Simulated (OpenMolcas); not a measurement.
# singlet SiH+: levels of theory compared

Wanted: a comparison of 6 runs (B2PLYP/cc-pVDZ, M06-2X/cc-pVDZ, PBE0/cc-pVDZ, MP2/cc-pVDZ, CISD/cc-pVDZ, CCSD(T)/cc-pVDZ) of singlet SiH+. 

Program for the calculation: OpenMolcas 26.06.

**What is known from experiment.**

Silylidyne, SiH: measured properties of the free radical

All values refer to the gas-phase diatomic molecule and, apart from the plasma measurement, describe its ground state. All are taken from reference works.

Electronic spectroscopy gives the rotational constant of the X ²Π state, B_e = 7.500 cm⁻¹ [5]. For ²⁸SiH this constant corresponds to the compiled bond lengths, which are 1.520 Å [2] and 1.521 Å [3].

For the vibration, molecular spectroscopy gives a harmonic wavenumber ω_e of 2045 cm⁻¹ for ²⁸SiH [4], while another compilation has 2041.8 cm⁻¹ [2]. Both are harmonic constants, so they compare directly with a calculated harmonic frequency and not with an anharmonic fundamental.

Laser-induced fluorescence detects the radical in silane or disilane plasmas, where it is excited from X ²Π to A ²Δ at 413 nm [6]. This corresponds to a photon energy of about 3.0 eV.

The compiled dissociation energy D₀ is 3.06 eV [4]. It is counted from the lowest vibrational level, so a well depth calculated without zero-point energy should be larger by roughly 0.13 eV, which far exceeds the last digit quoted.

Compiled thermochemical data give an enthalpy of formation from the elements of 376.6 ± 8.4 kJ/mol at 298 K [1]. That uncertainty, nearly 0.1 eV, limits how closely the value can test a calculated energy.

Sources

[1] a printed reference work, on enthalpies of formation of free radicals
[2] a printed reference work, on ab initio calculations of small molecule properties
[3] a printed reference work, on bond force constants and lengths of diatomic molecules
[4] a printed reference work, on spectroscopic constants of diatomic molecules
[5] a printed reference work, on spectroscopic constants of diatomic molecules
[6] a printed reference work, on laser-induced fluorescence detection of plasma species

The runs below aren't set against these values.

## Step 1: The system as given

SiH+ has 2 atoms, charge +1, and is taken as a singlet. SMILES of the parent species: `[SiH]`. The coordinates come from a GFN2-xTB relaxation. That shape belongs to the parent species and isn't relaxed for this state.

Bond lengths: Si1–H2 1.517 Å.

## Step 2: The energy at B2PLYP/cc-pVDZ (run 1)

coord.xyz

```xyz
2

Si     0.000000     0.000000     0.000000
H      0.000000     0.000000     1.516560
```

job.inp

```
&GATEWAY
  BASLIB=$CurrDir
  COORD=coord.xyz
  BASIS=cc-pVDZ
  GROUP=NoSym

&SEWARD
  GRIDINPUT
  Grid=UltraFine
  End of Grid

&SCF
  CHARGE=1
  KSDFT=B2PLYP_SCF
  THRESHOLDS=1e-10 1e-07 1e-07 1e-05
  PRORBITALS=1 1

&MBPT2
  FROZEN=5
```

The basis set cc-pVDZ is read from a file made from the Basis Set Exchange's data (not shown).

Run with:

```sh
$ export MOLCAS_MEM=1860
$ pymolcas job.inp > job.log
```

Output:

```text
--- Start Module: gateway ---
[...]
--- Stop Module: gateway /rc=_RC_ALL_IS_WELL_ ---
[...]
      Basis functions           23
[...]
--- Start Module: scf ---
[...]
       Convergence after  11 Iterations
[...]
::    Total KS-DFT energy                            -289.5497553301
[...]
      Total spin, S                                     0.0000000000
[...]
      Total electronic charge=   14.000000
      Total            charge=    1.000000
[...]
      Dipole Moment (debye):
      Origin of the operator (angstrom)=    0.0000    0.0000    0.0527
                   X=  3.3302E-16               Y= -8.4364E-16               Z=  5.0399E-01           Total=  5.0399E-01
      Center of Charge (angstrom)
[...]
--- Stop Module: scf /rc=_RC_ALL_IS_WELL_ ---
[...]
--- Start Module: mbpt2 ---
[...]
 ###    WARNING: MP2 implementation intended for RHF references only         ###
 ###############################################################################
MBPT2 WARNING: Reference function according to RunFile:KS-DFT
I'll assume you know what you're doing and continue
WARNING!
Default frozen orbitals as non valence orbitals is overwritten by user input.
Default values:   2
[...]
       Reference weight ( Cref**2 )         =        0.94449
::    Total MBPT2 energy                             -289.6243314216
[...]
      Total MBPT2 calculations                           0.04      0.06
--- Stop Module: mbpt2 /rc=_RC_ALL_IS_WELL_ ---
[...]
```

Run time: 4.5 s. Hardware: 1 thread of AMD EPYC 7R43 (Zen 3), shared host; peak memory 0.37 GiB.

## Step 3: A single-point energy at M06-2X/cc-pVDZ (run 2)

coord.xyz is that of step 2.

job.inp

```
>>> EXPORT MOLCAS_PRINT=2

&GATEWAY
  BasLib = $CurrDir
  Coord = coord.xyz
  Basis = cc-pVDZ
  Group = NoSym

&SEWARD
  GridInput
  Grid=UltraFine
  End of Grid

&SCF
  Charge = 1
  KSDFT = M062X
  Thresholds = 1e-10 1e-07 1e-07 1e-05
  PrOrbitals = 1 1
```

The basis set cc-pVDZ is read from a file made from the Basis Set Exchange's data (not shown).

Run with:

```sh
$ export MOLCAS_MEM=1860
$ pymolcas job.inp > job.log
```

Output:

```text
--- Start Module: gateway ---
[...]
--- Stop Module: gateway /rc=_RC_ALL_IS_WELL_ ---
--- Start Module: seward ---
[...]
      Basis functions           23
--- Stop Module: seward /rc=_RC_ALL_IS_WELL_ ---
[...]
--- Start Module: scf ---
[...]
       Convergence after  11 Iterations
[...]
::    Total KS-DFT energy                            -289.6702631128
[...]
      Total spin, S                                     0.0000000000
[...]
      Total electronic charge=   14.000000
      Total            charge=    1.000000
[...]
      Dipole Moment (debye):
      Origin of the operator (angstrom)=    0.0000    0.0000    0.0527
                   X=  5.7953E-16               Y= -2.4104E-16               Z=  4.8240E-01           Total=  4.8240E-01
      Center of Charge (angstrom)
[...]
--- Stop Module: scf /rc=_RC_ALL_IS_WELL_ ---
[...]
```

It took 4.8 s on 1 thread of AMD EPYC 7R43 (Zen 3), shared host; peak memory 0.37 GiB.

## Step 4: A single-point energy at PBE0/cc-pVDZ (run 3)

coord.xyz is that of step 3.

job.inp

```
&GATEWAY
BasLib=$CurrDir
Coord=coord.xyz
Basis=cc-pVDZ
Group=NoSym
&SEWARD
GridInput
Grid=UltraFine
End of Grid
&SCF
Charge=1
KSDFT=PBE0
Thresholds=1e-10 1e-07 1e-07 1e-05
PrOrbitals=1 1
```

The basis set cc-pVDZ is read from a file made from the Basis Set Exchange's data (not shown).

Run with:

```sh
$ export MOLCAS_MEM=1860
$ pymolcas job.inp > job.log
```

Output:

```text
--- Start Module: gateway ---
[...]
--- Stop Module: gateway /rc=_RC_ALL_IS_WELL_ ---
--- Start Module: seward ---
[...]
      Basis functions           23
--- Stop Module: seward /rc=_RC_ALL_IS_WELL_ ---
[...]
--- Start Module: scf ---
[...]
       Convergence after  12 Iterations
[...]
::    Total KS-DFT energy                            -289.5617716932
[...]
      Total spin, S                                     0.0000000000
[...]
      Total electronic charge=   14.000000
      Total            charge=    1.000000
[...]
      Dipole Moment (debye):
      Origin of the operator (angstrom)=    0.0000    0.0000    0.0527
                   X=  1.2992E-16               Y=  5.1423E-17               Z=  5.3062E-01           Total=  5.3062E-01
      Center of Charge (angstrom)
[...]
--- Stop Module: scf /rc=_RC_ALL_IS_WELL_ ---
[...]
```

Run time: 4.5 s. Hardware: 1 thread of AMD EPYC 7R43 (Zen 3), shared host; peak memory 0.37 GiB.

Runs 4 to 5 aren't shown in full; the table further down has their settings and results.

## Step 5: A single-point energy at CCSD(T)/cc-pVDZ (run 6)

coord.xyz is that of step 4.

job.input

```
* HSi CCSD(T)

&GATEWAY
 BASLIB
 $CurrDir
 COORD
 coord.xyz
 BASIS
 cc-pVDZ
 GROUP
 NoSym

&SEWARD

&SCF
 CHARGE
 1
 THRESHOLDS
 1e-10 1e-07 1e-07 1e-05
 PRORBITALS
 1 1

&RASSCF
 FILEORB
 $Project.ScfOrb
 SPIN
 1
 NACTEL
 0 0 0
 INACTIVE
 7
 RAS2
 0
 OUTORBITALS
 Canonical
 ORBLISTING
 Nothing

&MOTRA
 JOBIPH
 FROZEN
 5

&CCSDT
 CCT
 TRIPLES
 2
 ITERATIONS
 80
 ACCURACY
 1e-08
 EXTRAPOLATION
 5 4
```

The basis set cc-pVDZ is read from a file made from the Basis Set Exchange's data (not shown).

Run with:

```sh
$ export MOLCAS_MEM=1860
$ pymolcas job.input > job.log
```

Output:

```text
--- Start Module: gateway ---
[...]
--- Stop Module: gateway /rc=_RC_ALL_IS_WELL_ ---
[...]
      Basis functions           23
[...]
       Convergence after  11 Iterations
[...]
::    Total SCF energy                               -289.1544724549
[...]
      Total spin, S                                     0.0000000000
[...]
      Number of active orbitals                  0
[...]
      Spin quantum number                      0.0
[...]
      Active orbitals                            0
[...]
      Number of CSFs                             1
[...]
      Number of root(s) required                 1
[...]
      Convergence after  4 iterations
[...]
      Natural orbitals and occupation numbers for root  1
      ************************************************************************************************************************
      *                                                    Final results                                                     *
      ************************************************************************************************************************
[...]
::    RASSCF root number  1 Total energy:   -289.15447245
[...]
      Total electronic charge=   14.000000
      Total            charge=    1.000000
[...]
      Dipole Moment (debye):
      Origin of the operator (angstrom)=    0.0000    0.0000    0.0527
                   X=  8.1948E-16               Y= -3.2472E-16               Z=  5.8128E-01           Total=  5.8128E-01
      Center of Charge (angstrom)
[...]
--- Start Module: motra ---
[...]
      *** WARNING: Default frozen orbitals is overwritten by user input.
      *** Default values:   2
[...]
--- Stop Module: motra /rc=_RC_ALL_IS_WELL_ ---
--- Start Module: ccsdt ---
[...]
      Convergence after                    12  Iterations
      Total energy (diff) :    -289.23628081       0.00000000
[...]
 METHOD                       : CCSD+T(CCSD)+<T3(1)WT1> = CCSD(T)
[...]
       CCSD     =      -289.2362808113889
[...]
--- Stop Module: ccsdt /rc=_RC_ALL_IS_WELL_ ---
[...]
```

Run time: 3.3 s. Hardware: 1 thread of AMD EPYC 7R43 (Zen 3), shared host; peak memory 0.37 GiB.

## Step 6: Overview of the runs

```tsv
run	level	frozen core orbitals	integration grid	energy (Eh)	HOMO energy (eV)	LUMO energy (eV)	HOMO–LUMO gap (eV)	wall time
1	B2PLYP/cc-pVDZ	5	UltraFine	-289.569891	-16.37	-9.19	7.19	4.5 s
2	M06-2X/cc-pVDZ	–	UltraFine	-289.670263	-16.46	-9.48	6.97	4.8 s
3	PBE0/cc-pVDZ	–	UltraFine	-289.561772	-15.40	-10.56	4.84	4.5 s
4	MP2/cc-pVDZ	5	–	-289.212359	-17.99	-6.97	11.01	2.2 s
5	CISD/cc-pVDZ	5	–	-289.234177	-17.99	-6.97	11.01	2.3 s
6	CCSD(T)/cc-pVDZ	5	–	-289.237380	-17.99	-6.97	11.01	3.3 s
```

## Step 7: Results

| quantity | value |
| --- | --- |
| run 6: total energy | -289.23738 Eh |
| run 6: HOMO energy (Hartree–Fock orbitals) | -17.99 eV |
| run 6: LUMO energy (Hartree–Fock orbitals) | -6.97 eV |
| run 6: HOMO–LUMO gap (Hartree–Fock orbitals) | 11.01 eV |
| run 6: correlation energy (5 core orbitals frozen) | -82.9 mEh |
| run 6: (T) correction | -1.10 mEh |

What this shows: Over runs 1, 2, 3 the HOMO–LUMO gap runs from 4.84 eV (PBE0/cc-pVDZ) to 7.19 eV (B2PLYP/cc-pVDZ). A double hybrid's value is that of its SCF part. For B2PLYP the log adds the whole second-order term; the table takes 0.27 of it, as the functional is defined. Totals of different functionals can't be ranked against each other. All runs together took 22 s, the longest 4.8 s.
